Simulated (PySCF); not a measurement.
# methylsilane (CH₆Si): NMR shifts at several levels of theory

Aim: compute the NMR shifts of methylsilane (CH₆Si) (`C[SiH3]`) at several levels, and see how far they spread and what each costs.

Computed with PySCF 2.14.0, with density-fitted response routines of our own, on a single molecule in the gas phase. Atoms count from 0, in the outputs and in this text.

**What is known from experiment.**

Methylsilane is a symmetric rotor whose threefold axis runs along the C–Si bond. A compilation of rotational spectroscopy gives the rotational constant B, perpendicular to that axis, as 10968.96 MHz [5]. The compiled C–Si bond length is 1.867 Å [4], and the compiled electric dipole moment of the gas-phase molecule is 0.735 D [1].

The gas-phase heat of formation from the elements is listed as −8.0 kcal/mol, a compiled experimental value [3]. For breaking one Si–H bond to give CH₃SiH₂ and H, a reference work lists an enthalpy of 374.9 kJ/mol at 298 K [6]; this is an older value, and later work puts it higher. Zero-point energy, only partly offset by thermal terms, places this enthalpy roughly 20 kJ/mol below the static bond energy.

Fragmentation on ionization was studied in the gas phase by electron impact with the retarding potential difference method. The compiled appearance energies are 11.45 ± 0.05 eV for CH₄Si⁺, formed with loss of H₂, 11.80 ± 0.05 eV for CH₅Si⁺, formed with loss of H, and 14.05 ± 0.05 eV for CH₃Si⁺, formed with loss of H₂ and H [2]. Among these three channels, loss of H₂ thus opens first, 0.35 eV below loss of a hydrogen atom. These energies are onsets of ion formation, not adiabatic reaction energies.

Sources

[1] a printed reference work, on gas-phase electric dipole moments of small molecules
[2] a printed reference work, on ionization and appearance potentials of silicon compounds
[3] a printed reference work, on calculated and experimental heats of formation of molecules
[4] a printed reference work, on pi bonding and geometry of small molecules
[5] a printed reference work, on rotational energy levels of symmetric rotor molecules
[6] a printed reference work, on bond dissociation energies of polyatomic molecules

The runs below aren't set against these values.

### 1 Starting geometry

8 atoms, charge 0, multiplicity 1; geometry from: GFN2-xTB. The atoms were then displaced at random by about 0.01 Å, so the start is not that level's minimum.

Bonds of the start (Å): C0–Si1 1.87, C0–H2 1.11, C0–H3 1.06, C0–H4 1.11, Si1–H5 1.47, Si1–H6 1.47, Si1–H7 1.47.

### 2 Optimising the geometry at PBE0-D3(BJ)/def2-SVP

What the job is given:

```
{"job": {"xc": "PBE0", "basis": "def2-SVP", "d3": "d3bj", "grid": 1, "shake": 0.01, "kind": "geom"}, "charge": 0, "multiplicity": 1}
C     -0.954740    -0.140540     0.020190
Si     0.901140     0.103810    -0.023190
H     -1.459340     0.559510     0.720020
H     -1.214380    -1.125660     0.296790
H     -1.417750     0.075620    -0.968610
H      1.223810     1.487580    -0.415280
H      1.503220    -0.825460    -0.986890
H      1.473170    -0.153990     1.304500
```

Started as:

```sh
$ OMP_NUM_THREADS=1 python probes_run.py task.json out
```

This one command runs all jobs of the session in turn.

What it wrote:

```text
step   0  E = -330.90476489  max force = 0.038271
step   1  E = -330.90667066  max force = 0.011527
step   2  E = -330.90708383  max force = 0.002706
step   3  E = -330.90718998  max force = 0.001677
step   4  E = -330.90723083  max force = 0.001280
step   5  E = -330.90725207  max force = 0.000586
step   6  E = -330.90727743  max force = 0.001156
step   7  E = -330.90730505  max force = 0.001596
step   8  E = -330.90732042  max force = 0.001095
step   9  E = -330.90732385  max force = 0.000306
optimisation converged
```

Wall time 8.3 s (1 thread of Arm Neoverse V1, shared host); peak memory 0.28 GiB.

The steps of the relaxation:

```csv
step,energy from step 0 (eV),largest force component (eV/Å)
0,0.0000,1.9680
1,-0.0519,0.5927
2,-0.0631,0.1391
3,-0.0660,0.0862
4,-0.0671,0.0658
5,-0.0677,0.0301
6,-0.0684,0.0594
7,-0.0691,0.0821
8,-0.0695,0.0563
9,-0.0696,0.0157
```

Distances of close pairs at the start and the end, largest changes first:

| bond | before (Å) | after (Å) | change (Å) |
| --- | --- | --- | --- |
| C0–H3 | 1.056 | 1.101 | +0.045 |
| Si1–H6 | 1.468 | 1.496 | +0.028 |
| Si1–H7 | 1.468 | 1.496 | +0.028 |
| Si1–H5 | 1.474 | 1.496 | +0.022 |
| C0–H4 | 1.113 | 1.101 | -0.012 |
| C0–H2 | 1.111 | 1.101 | -0.011 |
| C0–Si1 | 1.872 | 1.879 | +0.007 |

The end geometry stands in the next job.

```
                         at the end point                   value
  point group (found at 0.08 Å tolerance)                     C3v
rotational constants (GHz, main isotopes)  55.425, 10.853, 10.853
                        dipole moment (D)                    0.80
```

### 3 Shielding tensors: PBE0/pcSseg-2

What the job is given:

```
{"job": {"kind": "nmr", "xc": "PBE0", "basis": "pcSseg-2", "pop": false}, "charge": 0, "multiplicity": 1}
C     -1.000315    -0.092418     0.207599
Si     0.841217     0.086311    -0.121616
H     -1.319814     0.576002     1.021392
H     -1.247640    -1.125396     0.497052
H     -1.583978     0.159279    -0.691038
H      1.175225     1.490194    -0.516428
H      1.272443    -0.824799    -1.227081
H      1.634036    -0.254765     1.100489
```

Method: GIAO PBE0/pcSseg-2 NMR shielding, non-relativistic, gas phase.

What it wrote:

```text
coarse grid: 6432 points
cycle   1  E = -331.0313051769  dE = -2.318e-01  |g| = 3.018e-01  |ddm| = 1.770e+00
cycle   2  E = -331.0241046356  dE =  7.201e-03  |g| = 3.342e-01  |ddm| = 3.543e-01
cycle   3  E = -331.0531520263  dE = -2.905e-02  |g| = 2.248e-02  |ddm| = 2.010e-01
cycle   4  E = -331.0532821200  dE = -1.301e-04  |g| = 4.090e-03  |ddm| = 1.955e-02
cycle   5  E = -331.0532847395  dE = -2.619e-06  |g| = 5.695e-04  |ddm| = 2.888e-03
final grid: 55368 points
cycle   6  E = -331.0575742648  dE = -3.130e-05  |g| = 4.429e-03  |ddm| = 1.500e-02
cycle   7  E = -331.0575721414  dE =  2.123e-06  |g| = 5.185e-03  |ddm| = 5.063e-03
cycle   8  E = -331.0575789813  dE = -6.840e-06  |g| = 2.071e-04  |ddm| = 2.920e-03
cycle   9  E = -331.0575789888  dE = -7.519e-09  |g| = 5.620e-05  |ddm| = 1.685e-04
cycle  10  E = -331.0575789893  dE = -4.746e-10  |g| = 1.036e-05  |ddm| = 4.683e-05
converged SCF energy = -331.0575789893

GIAO shielding tensors (ppm)
atom      isotropic    diamagn.    paramagn.     s11        s22        s33       span
  0 C      194.458     245.310     -50.852    188.732    197.304    197.338      8.606
  1 Si     411.578     878.139    -466.560    389.096    389.149    456.490     67.394
  2 H       31.062      29.747       1.316     26.890     28.153     38.144     11.254
  3 H       31.055      29.762       1.293     26.884     28.149     38.132     11.248
  4 H       31.059      29.796       1.263     26.886     28.155     38.137     11.251
  5 H       27.325      28.709      -1.383     24.548     25.388     32.040      7.492
  6 H       27.326      28.719      -1.393     24.548     25.389     32.042      7.494
  7 H       27.325      28.696      -1.371     24.548     25.387     32.040      7.492
```

Run time: 5.5 s. Hardware: 1 thread of Arm Neoverse V1, shared host; peak memory 0.63 GiB.

Shifts follow as δ = σ(reference) − σ, with reference shieldings (ppm) from runs at the same level and on the same kind of geometry: ¹H TMS 31.25, ¹³C TMS 184.1, ²⁹Si TMS 341.3. The references are single molecules in the gas phase. Atoms listed in one row are averaged.

```csv
atoms,environment,σ (ppm),δ (ppm)
C0,methyl carbon bonded to Si,194.5,-10.3
"H5, H6, H7",hydrogen on a silicon bonded to C,27.33,3.92
"H2, H3, H4",hydrogen on a methyl carbon bonded to Si,31.06,0.19
Si1,"silicon bonded to C, 3 H",411.6,-70.3
```

### 4 Shielding tensors: mPW1PW91/pcSseg-2

Same as in step 3 but for these lines:

```diff
@@ -1,2 +1,2 @@
-{"job": {"kind": "nmr", "xc": "PBE0", "basis": "pcSseg-2", "pop": false}, "charge": 0, "multiplicity": 1}
+{"job": {"kind": "nmr", "xc": "mPW1PW91", "basis": "pcSseg-2", "pop": false}, "charge": 0, "multiplicity": 1}
 C     -1.000315    -0.092418     0.207599
```

Method: GIAO mPW1PW91/pcSseg-2 NMR shielding, non-relativistic, gas phase.

What it wrote:

```text
coarse grid: 6432 points
cycle   1  E = -331.2146951516  dE = -2.330e-01  |g| = 3.026e-01  |ddm| = 1.767e+00
cycle   2  E = -331.2077855167  dE =  6.910e-03  |g| = 3.339e-01  |ddm| = 3.545e-01
cycle   3  E = -331.2368162972  dE = -2.903e-02  |g| = 2.176e-02  |ddm| = 2.007e-01
cycle   4  E = -331.2369411749  dE = -1.249e-04  |g| = 4.291e-03  |ddm| = 1.974e-02
cycle   5  E = -331.2369441938  dE = -3.019e-06  |g| = 5.887e-04  |ddm| = 3.005e-03
final grid: 55368 points
cycle   6  E = -331.2407219110  dE = -2.892e-05  |g| = 3.408e-03  |ddm| = 1.518e-02
cycle   7  E = -331.2407206777  dE =  1.233e-06  |g| = 4.009e-03  |ddm| = 3.967e-03
cycle   8  E = -331.2407247640  dE = -4.086e-06  |g| = 1.129e-04  |ddm| = 2.233e-03
cycle   9  E = -331.2407247670  dE = -3.042e-09  |g| = 3.800e-05  |ddm| = 1.276e-04
cycle  10  E = -331.2407247673  dE = -2.864e-10  |g| = 6.502e-06  |ddm| = 3.297e-05
converged SCF energy = -331.2407247673

GIAO shielding tensors (ppm)
atom      isotropic    diamagn.    paramagn.     s11        s22        s33       span
  0 C      193.529     245.465     -51.937    187.874    196.339    196.373      8.499
  1 Si     409.468     878.267    -468.799    387.039    387.093    454.272     67.232
  2 H       31.105      29.733       1.372     26.972     28.210     38.132     11.161
  3 H       31.098      29.749       1.348     26.966     28.206     38.121     11.155
  4 H       31.102      29.783       1.318     26.968     28.212     38.126     11.158
  5 H       27.396      28.802      -1.407     24.633     25.469     32.085      7.451
  6 H       27.396      28.813      -1.417     24.633     25.469     32.086      7.453
  7 H       27.395      28.789      -1.394     24.633     25.468     32.084      7.451
```

Wall time 5.5 s (1 thread of Arm Neoverse V1, shared host); peak memory 0.63 GiB.

In short: δ C0 -10.0, Si1 -69.5, H5 3.90, H2 0.19 ppm (means over like atoms).

### 5 NMR shieldings: WP04/pcSseg-2

Same as in step 4 but for these lines:

```diff
@@ -1,2 +1,2 @@
-{"job": {"kind": "nmr", "xc": "mPW1PW91", "basis": "pcSseg-2", "pop": false}, "charge": 0, "multiplicity": 1}
+{"job": {"kind": "nmr", "xc": "WP04", "basis": "pcSseg-2", "pop": false}, "charge": 0, "multiplicity": 1}
 C     -1.000315    -0.092418     0.207599
```

With the program's defaults for keys left out, this is: GIAO WP04/pcSseg-2 NMR shielding, non-relativistic, gas phase.

What it wrote:

```text
coarse grid: 6432 points
cycle   1  E = -335.7084802159  dE = -2.448e-01  |g| = 4.812e-01  |ddm| = 1.772e+00
cycle   2  E = -335.6686911855  dE =  3.979e-02  |g| = 5.881e-01  |ddm| = 6.117e-01
cycle   3  E = -335.7638722555  dE = -9.518e-02  |g| = 4.569e-02  |ddm| = 3.782e-01
cycle   4  E = -335.7644166911  dE = -5.444e-04  |g| = 6.466e-03  |ddm| = 3.806e-02
cycle   5  E = -335.7644242116  dE = -7.520e-06  |g| = 8.777e-04  |ddm| = 5.861e-03
final grid: 55368 points
cycle   6  E = -335.7709067785  dE = -4.580e-05  |g| = 4.814e-03  |ddm| = 1.858e-02
cycle   7  E = -335.7709022369  dE =  4.542e-06  |g| = 6.282e-03  |ddm| = 5.865e-03
cycle   8  E = -335.7709122557  dE = -1.002e-05  |g| = 2.664e-04  |ddm| = 3.589e-03
cycle   9  E = -335.7709122704  dE = -1.471e-08  |g| = 8.822e-05  |ddm| = 2.425e-04
cycle  10  E = -335.7709122717  dE = -1.273e-09  |g| = 1.568e-05  |ddm| = 7.756e-05
cycle  11  E = -335.7709122717  dE = -7.208e-11  |g| = 1.757e-06  |ddm| = 1.565e-05
converged SCF energy = -335.7709122717

GIAO shielding tensors (ppm)
atom      isotropic    diamagn.    paramagn.     s11        s22        s33       span
  0 C      179.669     245.251     -65.583    175.679    181.644    181.683      6.003
  1 Si     390.771     880.025    -489.253    369.972    370.027    432.316     62.344
  2 H       31.413      30.290       1.123     27.804     28.719     37.714      9.910
  3 H       31.406      30.311       1.095     27.799     28.715     37.704      9.905
  4 H       31.410      30.352       1.058     27.801     28.721     37.708      9.908
  5 H       28.235      29.654      -1.418     25.652     26.393     32.662      7.010
  6 H       28.236      29.671      -1.435     25.651     26.394     32.663      7.012
  7 H       28.235      29.634      -1.399     25.652     26.392     32.661      7.009
```

It took 5.7 s on 1 thread of Arm Neoverse V1, shared host; peak memory 0.63 GiB.

In short: δ C0 -7.6, Si1 -62.8, H5 3.38, H2 0.20 ppm (means over like atoms).

### 6 Nuclear shieldings: B97-2/pcSseg-2

Same as in step 5 but for these lines:

```diff
@@ -1,2 +1,2 @@
-{"job": {"kind": "nmr", "xc": "WP04", "basis": "pcSseg-2", "pop": false}, "charge": 0, "multiplicity": 1}
+{"job": {"kind": "nmr", "xc": "B97-2", "basis": "pcSseg-2", "pop": false}, "charge": 0, "multiplicity": 1}
 C     -1.000315    -0.092418     0.207599
```

With the program's defaults for keys left out, this is: GIAO B97-2/pcSseg-2 NMR shielding, non-relativistic, gas phase.

What it wrote:

```text
coarse grid: 6432 points
cycle   1  E = -331.2116590917  dE = -2.357e-01  |g| = 3.037e-01  |ddm| = 1.779e+00
cycle   2  E = -331.2027976338  dE =  8.861e-03  |g| = 3.470e-01  |ddm| = 3.706e-01
cycle   3  E = -331.2348168568  dE = -3.202e-02  |g| = 2.083e-02  |ddm| = 2.118e-01
cycle   4  E = -331.2349420917  dE = -1.252e-04  |g| = 4.481e-03  |ddm| = 2.117e-02
cycle   5  E = -331.2349462571  dE = -4.165e-06  |g| = 6.191e-04  |ddm| = 3.390e-03
final grid: 55368 points
cycle   6  E = -331.2375930860  dE = -3.862e-05  |g| = 3.299e-03  |ddm| = 1.842e-02
cycle   7  E = -331.2375931803  dE = -9.429e-08  |g| = 1.992e-03  |ddm| = 1.957e-03
cycle   8  E = -331.2375938149  dE = -6.346e-07  |g| = 7.253e-04  |ddm| = 1.339e-03
cycle   9  E = -331.2375939520  dE = -1.371e-07  |g| = 5.640e-05  |ddm| = 4.387e-04
cycle  10  E = -331.2375939525  dE = -4.844e-10  |g| = 1.233e-05  |ddm| = 4.187e-05
converged SCF energy = -331.2375939525

GIAO shielding tensors (ppm)
atom      isotropic    diamagn.    paramagn.     s11        s22        s33       span
  0 C      192.975     245.469     -52.494    187.552    195.670    195.704      8.151
  1 Si     415.657     878.410    -462.754    393.578    393.629    459.764     66.186
  2 H       31.166      29.820       1.346     27.105     28.303     38.091     10.986
  3 H       31.159      29.839       1.320     27.099     28.299     38.079     10.980
  4 H       31.163      29.875       1.288     27.101     28.305     38.084     10.983
  5 H       27.510      28.959      -1.450     24.778     25.597     32.154      7.376
  6 H       27.510      28.971      -1.461     24.778     25.597     32.155      7.377
  7 H       27.509      28.945      -1.436     24.778     25.596     32.153      7.375
```

Wall time 5.5 s (1 thread of Arm Neoverse V1, shared host); peak memory 0.63 GiB.

In short: δ C0 -9.5, Si1 -68.1, H5 3.85, H2 0.20 ppm (means over like atoms).

### 7 Nuclear shieldings: BHandHLYP/pcSseg-2

Same as in step 6 but for these lines:

```diff
@@ -1,2 +1,2 @@
-{"job": {"kind": "nmr", "xc": "B97-2", "basis": "pcSseg-2", "pop": false}, "charge": 0, "multiplicity": 1}
+{"job": {"kind": "nmr", "xc": "BHandHLYP", "basis": "pcSseg-2", "pop": false}, "charge": 0, "multiplicity": 1}
 C     -1.000315    -0.092418     0.207599
```

Method: GIAO BHandHLYP/pcSseg-2 NMR shielding, non-relativistic, gas phase.

What it wrote:

```text
coarse grid: 6432 points
cycle   1  E = -331.1904868411  dE = -2.439e-01  |g| = 2.333e-01  |ddm| = 1.741e+00
cycle   2  E = -331.1979843059  dE = -7.497e-03  |g| = 1.663e-01  |ddm| = 2.398e-01
cycle   3  E = -331.2047382190  dE = -6.754e-03  |g| = 2.498e-02  |ddm| = 1.026e-01
cycle   4  E = -331.2049184371  dE = -1.802e-04  |g| = 4.853e-03  |ddm| = 2.455e-02
cycle   5  E = -331.2049219816  dE = -3.544e-06  |g| = 4.504e-04  |ddm| = 2.824e-03
final grid: 55368 points
cycle   6  E = -331.2086601049  dE = -1.160e-05  |g| = 1.793e-03  |ddm| = 1.037e-02
cycle   7  E = -331.2086603122  dE = -2.073e-07  |g| = 1.458e-03  |ddm| = 1.752e-03
cycle   8  E = -331.2086608333  dE = -5.211e-07  |g| = 1.124e-04  |ddm| = 8.360e-04
cycle   9  E = -331.2086608362  dE = -2.845e-09  |g| = 3.870e-05  |ddm| = 9.921e-05
cycle  10  E = -331.2086608364  dE = -2.578e-10  |g| = 3.515e-06  |ddm| = 2.628e-05
converged SCF energy = -331.2086608364

GIAO shielding tensors (ppm)
atom      isotropic    diamagn.    paramagn.     s11        s22        s33       span
  0 C      193.503     243.550     -50.046    188.155    196.160    196.195      8.039
  1 Si     413.686     876.441    -462.756    391.675    391.718    457.664     65.989
  2 H       31.241      30.021       1.220     27.194     28.306     38.224     11.030
  3 H       31.234      30.035       1.199     27.188     28.301     38.213     11.025
  4 H       31.238      30.067       1.171     27.190     28.308     38.217     11.027
  5 H       27.656      28.786      -1.130     24.885     25.715     32.368      7.482
  6 H       27.657      28.797      -1.140     24.885     25.716     32.369      7.484
  7 H       27.656      28.774      -1.118     24.885     25.715     32.367      7.482
```

It took 5.5 s on 1 thread of Arm Neoverse V1, shared host; peak memory 0.63 GiB.

Key values: δ C0 -9.2, Si1 -67.9, H5 3.79, H2 0.21 ppm (means over like atoms).

### 8 Shielding tensors: CAM-B3LYP/pcSseg-2

Same as in step 7 but for these lines:

```diff
@@ -1,2 +1,2 @@
-{"job": {"kind": "nmr", "xc": "BHandHLYP", "basis": "pcSseg-2", "pop": false}, "charge": 0, "multiplicity": 1}
+{"job": {"kind": "nmr", "xc": "CAM-B3LYP", "basis": "pcSseg-2", "pop": false}, "charge": 0, "multiplicity": 1}
 C     -1.000315    -0.092418     0.207599
```

With the program's defaults for keys left out, this is: GIAO CAM-B3LYP/pcSseg-2 NMR shielding, non-relativistic, gas phase.

What it wrote:

```text
coarse grid: 6432 points
cycle   1  E = -331.1978249595  dE = -2.423e-01  |g| = 2.496e-01  |ddm| = 1.749e+00
cycle   2  E = -331.2027336377  dE = -4.909e-03  |g| = 2.053e-01  |ddm| = 2.444e-01
cycle   3  E = -331.2127102608  dE = -9.977e-03  |g| = 2.041e-02  |ddm| = 1.171e-01
cycle   4  E = -331.2128315200  dE = -1.213e-04  |g| = 6.096e-03  |ddm| = 2.344e-02
cycle   5  E = -331.2128369261  dE = -5.406e-06  |g| = 4.953e-04  |ddm| = 3.707e-03
final grid: 55368 points
cycle   6  E = -331.2181757980  dE = -1.964e-05  |g| = 2.368e-03  |ddm| = 1.135e-02
cycle   7  E = -331.2181759997  dE = -2.017e-07  |g| = 2.058e-03  |ddm| = 2.204e-03
cycle   8  E = -331.2181770048  dE = -1.005e-06  |g| = 1.562e-04  |ddm| = 1.121e-03
cycle   9  E = -331.2181770099  dE = -5.051e-09  |g| = 5.512e-05  |ddm| = 1.268e-04
cycle  10  E = -331.2181770103  dE = -4.006e-10  |g| = 4.326e-06  |ddm| = 3.300e-05
converged SCF energy = -331.2181770103

GIAO shielding tensors (ppm)
atom      isotropic    diamagn.    paramagn.     s11        s22        s33       span
  0 C      192.827     243.165     -50.337    187.412    195.518    195.552      8.141
  1 Si     401.812     877.174    -475.362    378.600    378.650    448.187     69.587
  2 H       31.147      29.923       1.224     27.101     28.273     38.066     10.965
  3 H       31.140      29.933       1.207     27.096     28.269     38.055     10.959
  4 H       31.144      29.961       1.183     27.098     28.275     38.059     10.962
  5 H       27.459      28.548      -1.090     24.704     25.543     32.130      7.425
  6 H       27.460      28.557      -1.097     24.704     25.544     32.131      7.427
  7 H       27.458      28.538      -1.080     24.704     25.542     32.129      7.425
```

Wall time 7.5 s (1 thread of Arm Neoverse V1, shared host); peak memory 0.65 GiB.

In short: δ C0 -10.3, Si1 -72.9, H5 3.88, H2 0.19 ppm (means over like atoms).

### 9 NMR shieldings: wB97X-D/pcSseg-2

Same as in step 8 but for these lines:

```diff
@@ -1,2 +1,2 @@
-{"job": {"kind": "nmr", "xc": "CAM-B3LYP", "basis": "pcSseg-2", "pop": false}, "charge": 0, "multiplicity": 1}
+{"job": {"kind": "nmr", "xc": "wB97X-D", "basis": "pcSseg-2", "pop": false}, "charge": 0, "multiplicity": 1}
 C     -1.000315    -0.092418     0.207599
```

With the program's defaults for keys left out, this is: GIAO wB97X-D/pcSseg-2 NMR shielding, non-relativistic, gas phase.

What it wrote:

```text
coarse grid: 6432 points
cycle   1  E = -331.2049373216  dE = -2.480e-01  |g| = 2.169e-01  |ddm| = 1.762e+00
cycle   2  E = -331.2117810011  dE = -6.844e-03  |g| = 1.460e-01  |ddm| = 1.920e-01
cycle   3  E = -331.2167382204  dE = -4.957e-03  |g| = 2.013e-02  |ddm| = 8.711e-02
cycle   4  E = -331.2168754145  dE = -1.372e-04  |g| = 5.168e-03  |ddm| = 2.704e-02
cycle   5  E = -331.2168806325  dE = -5.218e-06  |g| = 8.547e-04  |ddm| = 4.823e-03
final grid: 55368 points
cycle   6  E = -331.2246340473  dE = -8.281e-05  |g| = 4.680e-03  |ddm| = 2.585e-02
cycle   7  E = -331.2246360283  dE = -1.981e-06  |g| = 3.698e-03  |ddm| = 5.134e-03
cycle   8  E = -331.2246391357  dE = -3.107e-06  |g| = 2.178e-04  |ddm| = 1.874e-03
cycle   9  E = -331.2246391535  dE = -1.777e-08  |g| = 7.545e-05  |ddm| = 3.501e-04
cycle  10  E = -331.2246391546  dE = -1.061e-09  |g| = 1.195e-05  |ddm| = 6.517e-05
cycle  11  E = -331.2246391547  dE = -1.178e-10  |g| = 2.036e-06  |ddm| = 3.822e-05
converged SCF energy = -331.2246391547

GIAO shielding tensors (ppm)
atom      isotropic    diamagn.    paramagn.     s11        s22        s33       span
  0 C      194.479     245.581     -51.102    188.551    197.425    197.462      8.911
  1 Si     410.953     877.851    -466.898    388.624    388.707    455.528     66.903
  2 H       31.178      29.901       1.277     27.056     28.254     38.224     11.168
  3 H       31.170      29.917       1.253     27.049     28.248     38.212     11.163
  4 H       31.173      29.952       1.221     27.050     28.253     38.216     11.166
  5 H       27.452      28.760      -1.308     24.677     25.515     32.164      7.487
  6 H       27.453      28.770      -1.318     24.677     25.516     32.165      7.489
  7 H       27.451      28.746      -1.295     24.676     25.514     32.163      7.486
```

Run time: 7.4 s. Hardware: 1 thread of Arm Neoverse V1, shared host; peak memory 0.65 GiB.

In short: δ C0 -10.1, Si1 -70.2, H5 3.90, H2 0.18 ppm (means over like atoms).

[end of part 1 of 2]
